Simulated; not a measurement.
# LaP: the structure under pressure

Method: DFT PBE, scalar-relativistic, plane waves, PAW.

## Step 1: Starting point

The structure is cubic, space group Fm-3m (No. 225). Conventional cell: a = 6.030 Å, b = 6.030 Å, c = 6.030 Å, α = 90.00°, β = 90.00°, γ = 90.00°. La (site symmetry m-3m) is surrounded by 6 P at 3.02 Å. P (site symmetry m-3m) is surrounded by 6 La at 3.02 Å.

As a file:

```
CELL_PARAMETERS angstrom
0.00000 3.01500 3.01500
3.01500 0.00000 3.01500
3.01500 3.01500 0.00000
ATOMIC_POSITIONS crystal
La 0.00000 0.00000 0.00000
P 0.50000 0.50000 0.50000
```

## Step 2: Relaxing cell and atoms: LaP, no spin

The input, input.yaml:

```yaml
crystal:
  lattice:
    - [0.0, 3.015, 3.015]
    - [3.015, 0.0, 3.015]
    - [3.015, 3.015, 0.0]
  atoms:
    - { symbol: La, position: [0.0, 0.0, 0.0] }
    - { symbol: P, position: [0.5, 0.5, 0.5] }
scf:
  occupations: { method: gaussian, width: 0.05 }
output:
  forces: true
  stress: true
  eigenvalues: true
  write_density: true
  write_potential: true
  elf: true
  volumetric_format: npy
kpoints:
  mp_grid: { grid: [12, 12, 12] }
hamiltonian:
  xc: pbe
relax:
  f_tol: 0.005
  max_steps: 60
  cell: { stress_tol: 0.03 }
```

Launch:

```bash
$ dft run input.yaml --threads 4 --pin off --max-ram 8192MiB --backend cpu --events-out ev --progress --plain --runs-dir out
```

What time and memory should one allow on 4 threads of Intel Xeon Platinum 8375C at 2.90GHz (Ice Lake), shared host?

About 6.1 s, with a peak of 0.47 GiB.
